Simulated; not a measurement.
# SiCl4 (silicon tetrachloride) at CCSD/cc-pVDZ

Aim: the energy change on altering one bond length of SiCl4 (silicon tetrachloride) at CCSD/cc-pVDZ, from 2 runs. 

The calculation is run with an electronic-structure code.

43 further runs of the same task are left out: 3 that didn't finish, 40 set aside as unsound or not needed.

**Experimental background.**

Silicon tetrachloride is a tetrahedral molecule, described here mainly in the gas phase by values compiled in reference works, which serve for orientation rather than as fine tests. The Si–Cl bond length is 202.0 pm [5].

Photoelectron spectroscopy of the valence shell gives an adiabatic ionisation energy of 11.79 ± 0.01 eV for the 1t₁ orbital [1]. The vertical value for the same orbital is 12.12 ± 0.02 eV [1], which is 0.33 eV higher, so the two should not be interchanged in a comparison. Further vertical energies include 13.03 ± 0.03 eV for 3t₂, 15.27 ± 0.01 eV for 2t₂ and 18.10 ± 0.02 eV for 2a₁ [1].

In the core region, the Si 2p binding energy of the gas is 110.3 eV, also from photoelectron spectroscopy [7]. Spin–orbit coupling, absent from a scalar-relativistic calculation, places 2p₃/₂ roughly 0.2 eV below the weighted mean of the Si 2p level and 2p₁/₂ roughly 0.4 eV above it.

The compiled vibrational frequencies, which probably come from Raman spectra of the liquid, are 150 cm⁻¹ for the doubly degenerate bend, 221 cm⁻¹ for the triply degenerate bend and 424 cm⁻¹ for the symmetric stretch [8]. For the triply degenerate stretch the same compilation gives 608 cm⁻¹ [8], an older value that is low beside the usual gas-phase one near 620 cm⁻¹.

The enthalpy of formation of the gas from the elements is tabulated as −657.0 kJ/mol [2] and as −662.75 kJ/mol [3], a difference of 5.75 kJ/mol. An older compiled value at 298.15 K, −150 ± 1 kcal/mol [4], is about 30 to 35 kJ/mol less negative than these, well outside its stated uncertainty, and is doubtful.

The tabulated mean Si–Cl bond energy is 381 kJ/mol [6], which is low beside the mean of roughly 400 kJ/mol that follows from the first two formation enthalpies above. It is also well below the energy needed to remove the first chlorine atom from SiCl₄ and is not to be compared with a calculated first dissociation energy.

Sources

[1] a printed reference work, on photoelectron ionization energies of small inorganic molecules
[2] a printed reference work, on standard thermodynamic data of inorganic and organic substances
[3] a printed reference work, on thermochemical and exergy tables of inorganic chemicals
[4] a printed reference work, on thermodynamic tables of gaseous halides and elements
[5] a printed reference work, on bond lengths and angles of period 3 molecules
[6] a printed reference work, on properties and production of silicon halides
[7] a printed reference work, on core-level binding energies from photoelectron spectroscopy
[8] a printed reference work, on molecular constants of gaseous chlorine compounds

This is context; the session makes no direct comparison.

## Step 1: The system as given

The species is SiCl4 (5 atoms), meant as a singlet with charge 0. SMILES: `Cl[Si](Cl)(Cl)Cl`. The shape is that of a PBE0-D4/def2-TZVP optimisation.

Bond lengths: Cl1–Si2 2.021 Å, Si2–Cl3 2.022 Å, Si2–Cl4 2.022 Å, Si2–Cl5 2.021 Å. Angles: Cl1–Si2–Cl3 109.5°, Cl1–Si2–Cl4 109.5°, Cl1–Si2–Cl5 109.5°, Cl3–Si2–Cl4 109.5°, Cl3–Si2–Cl5 109.5°, Cl4–Si2–Cl5 109.5°.

## Step 2: The energy at CCSD/cc-pVDZ

The input, job.yaml:

```yaml
crystal:
  periodic: [false, false, false]
  atoms:
    - {symbol: Cl, position_ang: [-0.962600, -0.087600, 1.762300]}
    - {symbol: Si, position_ang: [0.010000, -0.014700, -0.008300]}
    - {symbol: Cl, position_ang: [1.655400, -1.185900, 0.078100]}
    - {symbol: Cl, position_ang: [-1.212100, -0.676900, -1.476100]}
    - {symbol: Cl, position_ang: [0.559300, 1.891400, -0.397500]}
basis:
  gaussian:
    orbitals: cc-pVDZ
accuracy: high
scf:
  omitted_lower_state_checks: [cluster_reference, increment]
correlation:
  method: ccsd
  frozen_orbitals: {Cl: 5, Si: 5}
```

Launch:

```sh
dft run job.yaml --threads 1 --pin off --max-ram 3480MiB --events-out events.jsonl --progress --plain --runs-dir runs
```

The program printed, cut to the lines that bear on the results:

```text
Warning: RAYON_NUM_THREADS=1 ignored (pool sized by the plan → 1); use --threads N
Functional definition: HF
  name "HF"
[...]
2011 factors; integrals over basis functions are off by at most 3.0e-9 eV
[...]
mean field -57882.68977649 eV, -2127.1496149898 hartree, gradient 1.9e-8 eV, S^2 0.000000; 0 other end points of the search recorded, 0 dependent functions left out
25 core orbitals not correlated: weight in the atoms' cores, before any rotation towards them, 1.000 or more for the frozen orbitals, at most 0.000 for the correlated occupied ones
reference -57882.68977649 eV, -2127.1496149898 hartree; 16, 16 occupied and 49, 49 virtual orbitals, 2011 factors
second order -16.92268322 eV of doubles, -0.00000000 eV of singles
cycle   1  -17.78720148 eV  change   -8.6e-1 eV  update   7.8e-2
[...]
cycle  18  -18.13142939 eV  change   -1.0e-9 eV  update   1.7e-9
Total energy: -57900.82120588 eV, -2127.8159327300 hartree
Checks for a lower state left out: cluster_reference, increment
```

Wall time 8.7 s (1 thread of Intel Xeon 6975P-C (Granite Rapids), shared host); peak memory 0.42 GiB.

## Step 3: The distorted shape, same level

The input, input.yaml:

```yaml
crystal:
  periodic: [false, false, false]
  atoms:
    - {symbol: Cl, position_ang: [-1.621766, -2.374939, 2.229344]}
    - {symbol: Si, position_ang: [-0.649166, -2.302039, 0.458744]}
    - {symbol: Cl, position_ang: [0.996234, -3.473239, 0.545144]}
    - {symbol: Cl, position_ang: [-1.871266, -2.964239, -1.009056]}
    - {symbol: Cl, position_ang: [0.559300, 1.891400, -0.397500]}
basis:
  gaussian:
    orbitals: cc-pVDZ
correlation:
  method: ccsd
  frozen_orbitals: {Cl: 5, Si: 5}
accuracy: high
scf:
  omitted_lower_state_checks: [cluster_reference, increment]
```

Launch:

```sh
dft run input.yaml --threads 1 --pin off --max-ram 3480MiB --events-out events.jsonl --progress --plain --runs-dir runs
```

The program printed, cut to the lines that bear on the results:

```text
Warning: RAYON_NUM_THREADS=1 ignored (pool sized by the plan → 1); use --threads N
[... 2 set-up lines as earlier in the session ...]
[...]
1926 factors; integrals over basis functions are off by at most 3.1e-9 eV
[...]
mean field -57876.46890270 eV, -2126.9210020947 hartree, gradient 2.9e-8 eV, S^2 0.000000; 4 other end points of the search recorded, 0 dependent functions left out; unrestricted orbitals would lower it
25 core orbitals not correlated: weight in the atoms' cores, before any rotation towards them, 1.000 or more for the frozen orbitals, at most 0.000 for the correlated occupied ones
reference -57876.46890270 eV, -2126.9210020947 hartree; 16, 16 occupied and 49, 49 virtual orbitals, 1926 factors
second order -17.84927971 eV of doubles, -0.00000000 eV of singles
cycle   1  -18.06241461 eV  change    -2.0e0 eV  update   1.8e-1
[...]
cycle  34  -19.39502917 eV  change    1.4e-9 eV  update  7.8e-10
WARN: these amplitudes may be one of several solutions (largest doubles amplitude 0.65, level shift 3.25 eV)
Total energy: -57895.86393187 eV, -2127.6337562703 hartree
Checks for a lower state left out: cluster_reference, increment
```

Run time: 13 s. Hardware: 1 thread of Intel Xeon 6975P-C (Granite Rapids), shared host; peak memory 0.41 GiB.

## Step 4: What came out

At CCSD/cc-pVDZ, 25 core orbitals frozen:

| quantity | value |
| --- | --- |
| first shape: total energy | -2127.81593 Eh |
| first shape: correlation energy (25 core orbitals frozen) | -666.3 mEh |
| first shape: T1 diagnostic | 0.008 |
| distorted shape: total energy | -2127.63376 Eh |
| distorted shape: correlation energy (25 core orbitals frozen) | -712.8 mEh |
| distorted shape: T1 diagnostic | 0.077 |
| energy change with the Si2–Cl5 bond stretched from 2.021 to 4.447 Å | 4.957 eV |

What this shows: One bond (distorted shape) is far stretched, which a spin-restricted single reference describes badly; a broken-symmetry solution may lie lower. With the Si2–Cl5 bond stretched from 2.021 to 4.447 Å the energy rises by 4.96 eV (114 kcal/mol). The first shape isn't relaxed at this level, so the change isn't measured from a minimum. A restricted reference can't describe the breaking bond well at this length. The T1 diagnostic (distorted shape) of 0.077 is above the customary mark for such species, so a single reference may not serve. The restricted solution (distorted shape) is unstable to spin breaking: an unrestricted one lies lower.
